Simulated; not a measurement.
# GeO (SMILES [O]=[Ge]) at 6 levels

We compute a comparison of 6 runs (UHF/STO-3G, CAM-B3LYP/STO-3G, UB3LYP/STO-3G, UPBE0/STO-3G, wB97M-V/STO-3G, UMP2/STO-3G) of GeO. 

The results are computed with an electronic-structure code.

28 further runs of the same task are left out: 24 that didn't finish, 4 set aside as unsound or not needed.

**Experimental background.**

Germanium monoxide is a closed-shell diatomic with ten valence electrons, isovalent with CO and SiO, and it has a short, strong and polar multiple bond.

The equilibrium Ge–O distance in the X ¹Σ⁺ ground state, compiled from spectroscopy, is 1.625 Å [2]. Two other reference works give 1.651 Å [3] and 1.650 Å [4] for the gaseous molecule. These are old values, too long by about 0.03 Å, and the shorter distance is the one to set beside a computed equilibrium geometry.

The harmonic wavenumber ωₑ of the ground state is 986.49 cm⁻¹, also a compiled spectroscopic value [2]. The observed stretching fundamental of ⁷⁴Ge¹⁶O in an inert gas matrix is 973 cm⁻¹ [5]. The two are different quantities: anharmonicity lowers the fundamental by roughly 9 cm⁻¹, and the matrix can shift it further. A harmonic calculation therefore belongs beside ωₑ.

For the strength of the bond, reference works give 669 kJ/mol [6] and, in an older compilation, a dissociation energy of 6.89 eV [7]; on a common scale they differ by about 4 kJ/mol. Both are somewhat higher than the later accepted value of roughly 660 kJ/mol. The polarity of the bond appears in a total dipole moment of 3.282 D for the gaseous molecule [1].

The compiled standard entropy of the gas, 219.91 J/(mol K) [8], is an old value, lower than later tables by about 4 J/(mol K).

Sources

[1] a printed reference work, on electric dipole moments of small molecules
[2] a printed reference work, on spectroscopic constants of ground-state diatomic molecules
[3] a printed reference work, on bond energies and lengths of gaseous monoxides
[4] a printed reference work, on bond properties of heteronuclear diatomic molecules
[5] a printed reference work, on vibrational frequencies of diatomic molecules and radicals
[6] a printed reference work, on melting points, boiling points and bond dissociation energies
[7] a printed reference work, on electron affinities and diatomic molecule dissociation energies
[8] a printed reference work, on germanium electrode potentials and thermodynamic data

This is context; the session makes no direct comparison.

**1. The molecule**

GeO has 2 atoms, charge 0, and is taken as a singlet. As SMILES, `[O]=[Ge]`. The Ge2–O1 distance was set to 2.028 Å, away from the relaxed value.

Bond lengths: O1–Ge2 2.028 Å.

**2. A single-point energy at UHF/STO-3G (run 1)**

Input file in.yaml:

```yaml
crystal:
  periodic: [false, false, false]
  atoms:
    - symbol: O
      position_ang: [-0.000000, -0.000000, -0.428670]
    - symbol: Ge
      position_ang: [0.000000, 0.000000, 1.599530]
basis:
  gaussian: {orbitals: STO-3G}
magnetization: {spin_polarized: true}
hamiltonian: {xc: hf}
accuracy: high
```

The run is started by

```
$ dft run in.yaml --threads 1 --pin off --max-ram 3480MiB --events-out events.jsonl --progress --plain --runs-dir runs
```

Standard output:

```text
Warning: RAYON_NUM_THREADS=1 ignored (pool sized by the plan → 1); use --threads N
Functional definition: HF
  name "HF"
  exchange = exact_x
  correlation = 0
294 factors; integrals over basis functions are off by at most 2.3e-8 eV
mean field evaluation 1: about -57822.8624 eV, gradient 3.0e1 eV
mean field evaluation 2: about -57822.8979 eV, gradient 3.0e1 eV
mean field evaluation 4: about -57834.1099 eV, gradient 8.6e0 eV
mean field evaluation 8: about -57834.7302 eV, gradient 6.8e-1 eV
mean field evaluation 16: about -57834.7234 eV, gradient 4.1e-1 eV
mean field evaluation 32: about -57834.8529 eV, gradient 9.3e-1 eV
mean field evaluation 64: about -57836.8263 eV, gradient 2.7e0 eV
mean field evaluation 96: about -57837.1673 eV, gradient 1.6e0 eV
mean field evaluation 128: about -57837.2637 eV, gradient 3.7e-1 eV
mean field evaluation 160: about -57837.0533 eV, gradient 6.0e0 eV
mean field evaluation 192: about -57831.4639 eV, gradient 4.9e-1 eV
mean field evaluation 224: about -57834.7248 eV, gradient 3.3e-6 eV
mean field evaluation 256: about -57835.6480 eV, gradient 1.0e1 eV
mean field -57837.66275523 eV, -2125.4949024787 hartree, gradient 1.6e-8 eV, S^2 1.056446; 15 other end points of the search recorded, 0 dependent functions left out
reference -57837.66275523 eV, -2125.4949024787 hartree; 20, 20 occupied and 3, 3 virtual orbitals, 294 factors
Total energy: -57837.66275523 eV, -2125.4949024787 hartree
```

Wall time 0.8 s (1 thread of Arm Neoverse V2, shared host).

**3. A single-point energy at CAM-B3LYP/STO-3G (run 2)**

Input file input.yaml:

```yaml
crystal:
  periodic: [false, false, false]
  atoms:
    - {symbol: O, position_ang: [-0.000000, -0.000000, -0.428670]}
    - {symbol: Ge, position_ang: [0.000000, 0.000000, 1.599530]}
basis:
  gaussian: {orbitals: STO-3G}
hamiltonian: {xc: {name: CAM-B3LYP}}
accuracy: high
```

The run is started by

```
$ dft run input.yaml --threads 1 --pin off --max-ram 3480MiB --events-out events.jsonl --progress --plain --runs-dir runs
```

Standard output:

```text
Warning: RAYON_NUM_THREADS=1 ignored (pool sized by the plan → 1); use --threads N
Functional definition: CAM-B3LYP
  name "CAM-B3LYP"
  parameter alpha = 0.19
  parameter beta = 0.46
  parameter omega = 0.33/bohr
  parameter ac = 0.81
  exchange = (1 - alpha - beta)*b88_x + beta*b88_x_sr(omega) + alpha*exact_x + beta*exact_x_lr(omega)
  correlation = (1 - ac)*vwn5_c + ac*lyp_c
294 factors; integrals over basis functions are off by at most 2.3e-8 eV
101 factors; integrals over basis functions are off by at most 1.3e-9 eV
mean field evaluation 1: about -57867.6930 eV, gradient 4.7e1 eV
mean field evaluation 2: about -57741.7634 eV, gradient 1.2e2 eV
mean field evaluation 4: about -57870.9500 eV, gradient 4.4e1 eV
mean field evaluation 8: about -57872.1335 eV, gradient 4.3e1 eV
mean field evaluation 16: about -57880.3692 eV, gradient 2.2e-7 eV
mean field evaluation 32: about -57880.3692 eV, gradient 2.9e-8 eV
mean field -57880.36917904 eV, -2127.0643346064 hartree, gradient 2.9e-8 eV, S^2 0.000000; 3 other end points of the search recorded, 0 dependent functions left out
reference -57880.36918937 eV, -2127.0643349862 hartree; 20, 20 occupied and 3, 3 virtual orbitals, 294 factors
Total energy: -57880.36918937 eV, -2127.0643349862 hartree
```

Wall time 1.1 s (1 thread of Arm Neoverse V2, shared host).

Run 3 isn't shown in full; the table further down has it.

**4. The energy at UPBE0/STO-3G (run 4)**

input.yaml, as its differences from that of step 3:

```diff
@@ -6,4 +6,8 @@
 basis:
-  gaussian: {orbitals: STO-3G}
-hamiltonian: {xc: {name: CAM-B3LYP}}
+  gaussian:
+    orbitals: STO-3G
+magnetization:
+  spin_polarized: true
+hamiltonian:
+  xc: {name: PBE0}
 accuracy: high
```

The run is started by

```
$ dft run input.yaml --threads 1 --pin off --max-ram 3480MiB --events-out events.jsonl --progress --plain --runs-dir runs
```

Standard output:

```text
Warning: RAYON_NUM_THREADS=1 ignored (pool sized by the plan → 1); use --threads N
Functional definition: PBE0
  name "PBE0"
  parameter a = 0.25
  parameter kappa = 0.804
  parameter beta = 0.06672455060314922
  exchange = (1 - a)*pbe_x(kappa = kappa, mu = beta*pi^2/3) + a*exact_x
  correlation = pbe_c(beta = beta)
294 factors; integrals over basis functions are off by at most 2.3e-8 eV
mean field evaluation 1: about -57861.2486 eV, gradient 3.3e1 eV
mean field evaluation 2: about -57725.1549 eV, gradient 7.5e1 eV
mean field evaluation 4: about -57852.9940 eV, gradient 3.7e1 eV
mean field evaluation 8: about -57872.7660 eV, gradient 1.7e-1 eV
mean field evaluation 16: about -57872.8618 eV, gradient 1.3e0 eV
mean field evaluation 32: about -57873.0188 eV, gradient 4.8e-6 eV
mean field evaluation 64: about -57873.0188 eV, gradient 1.1e-5 eV
mean field evaluation 96: about -57868.4298 eV, gradient 8.0e0 eV
mean field evaluation 128: about -57870.1689 eV, gradient 1.9e1 eV
mean field -57873.01877580 eV, -2126.7942122697 hartree, gradient 3.7e-8 eV, S^2 0.692775; 8 other end points of the search recorded, 0 dependent functions left out
reference -57873.01877685 eV, -2126.7942123082 hartree; 20, 20 occupied and 3, 3 virtual orbitals, 294 factors
Total energy: -57873.01877685 eV, -2126.7942123082 hartree
```

Run time: 6 s. Hardware: 1 thread of Arm Neoverse V2, shared host; peak memory 0.11 GiB.

Run 5 isn't shown in full; the table further down has it.

**5. A single-point energy at UMP2/STO-3G (run 6)**

Input file run.yaml:

```yaml
crystal:
  periodic: [false, false, false]
  atoms:
    - {symbol: O, position_ang: [-0.000000, -0.000000, -0.428670]}
    - {symbol: Ge, position_ang: [0.000000, 0.000000, 1.599530]}
basis:
  gaussian: {orbitals: STO-3G}
magnetization: {spin_polarized: true, initial_magnetization: 0}
correlation: {method: mp2, frozen_orbitals: {Ge: 9, O: 1}}
accuracy: high
```

The run is started by

```
$ dft run run.yaml --threads 1 --pin off --max-ram 3480MiB --events-out events.jsonl --progress --plain --runs-dir runs
```

Standard output:

```text
Warning: RAYON_NUM_THREADS=1 ignored (pool sized by the plan → 1); use --threads N
[... 4 set-up lines as earlier in the session ...]
294 factors; integrals over basis functions are off by at most 2.3e-8 eV
mean field evaluation 1: about -57822.8624 eV, gradient 3.0e1 eV
mean field evaluation 2: about -57822.8979 eV, gradient 3.0e1 eV
mean field evaluation 4: about -57834.1099 eV, gradient 8.6e0 eV
mean field evaluation 8: about -57834.7302 eV, gradient 6.8e-1 eV
mean field evaluation 16: about -57834.7234 eV, gradient 4.1e-1 eV
mean field evaluation 32: about -57834.8529 eV, gradient 9.3e-1 eV
mean field evaluation 64: about -57835.8373 eV, gradient 9.7e0 eV
mean field evaluation 96: about -57837.0169 eV, gradient 6.5e-9 eV
mean field evaluation 128: about -57836.0339 eV, gradient 7.9e-3 eV
mean field evaluation 160: about -57836.0137 eV, gradient 1.3e-8 eV
mean field evaluation 192: about -57836.9384 eV, gradient 1.8e0 eV
mean field evaluation 224: about -57834.0630 eV, gradient 7.8e0 eV
mean field evaluation 256: about -57832.2662 eV, gradient 2.5e0 eV
mean field evaluation 288: about -57837.6628 eV, gradient 2.4e-8 eV
mean field -57837.66275523 eV, -2125.4949024787 hartree, gradient 1.6e-8 eV, S^2 1.056446; 23 other end points of the search recorded, 0 dependent functions left out
10 core orbitals not correlated: weight in the atoms' cores, before any rotation towards them, 1.000 or more for the frozen orbitals, at most 0.000 for the correlated occupied ones
reference -57837.66275523 eV, -2125.4949024787 hartree; 10, 10 occupied and 3, 3 virtual orbitals, 294 factors
second order -1.09452397 eV of doubles, -0.00000000 eV of singles
Total energy: -57838.75727920 eV, -2125.5351254927 hartree
```

Run time: 1.1 s. Hardware: 1 thread of Arm Neoverse V2, shared host.

**6. Overview of the runs**

| run | level | frozen core orbitals | energy (Eh) | ⟨S²⟩ | wall time |
| --- | --- | --- | --- | --- | --- |
| 1 | UHF/STO-3G | – | -2125.494902 | 1.056 | 0.8 s |
| 2 | CAM-B3LYP/STO-3G | – | -2127.064335 | – | 1.1 s |
| 3 | UB3LYP/STO-3G | – | -2127.060324 | 0.592 | 5.7 s |
| 4 | UPBE0/STO-3G | – | -2126.794212 | 0.693 | 6 s |
| 5 | wB97M-V/STO-3G | – | -2127.136708 | – | 8.7 s |
| 6 | UMP2/STO-3G | 10 | -2125.535125 | 1.056 | 1.1 s |

**7. Outcome**

| quantity | value |
| --- | --- |
| run 6: total energy | -2125.53513 Eh |
| run 6: correlation energy (10 core orbitals frozen) | -40.2 mEh |
| run 6: ⟨S²⟩ of the reference determinant | 1.056 |

**Reading.** Totals of different functionals can't be ranked against each other. In runs 1, 2, 3, 4, 5, 6 the basis is minimal, so the values are rough. Spin contamination of the reference: run 1 ⟨S²⟩ = 1.06, run 6 ⟨S²⟩ = 1.06, run 4 ⟨S²⟩ = 0.69, run 3 ⟨S²⟩ = 0.59. Where it is this large, the reference is a mixture of spin states, and values that rest on it are in doubt. All runs together took 23 s, the longest 8.7 s.
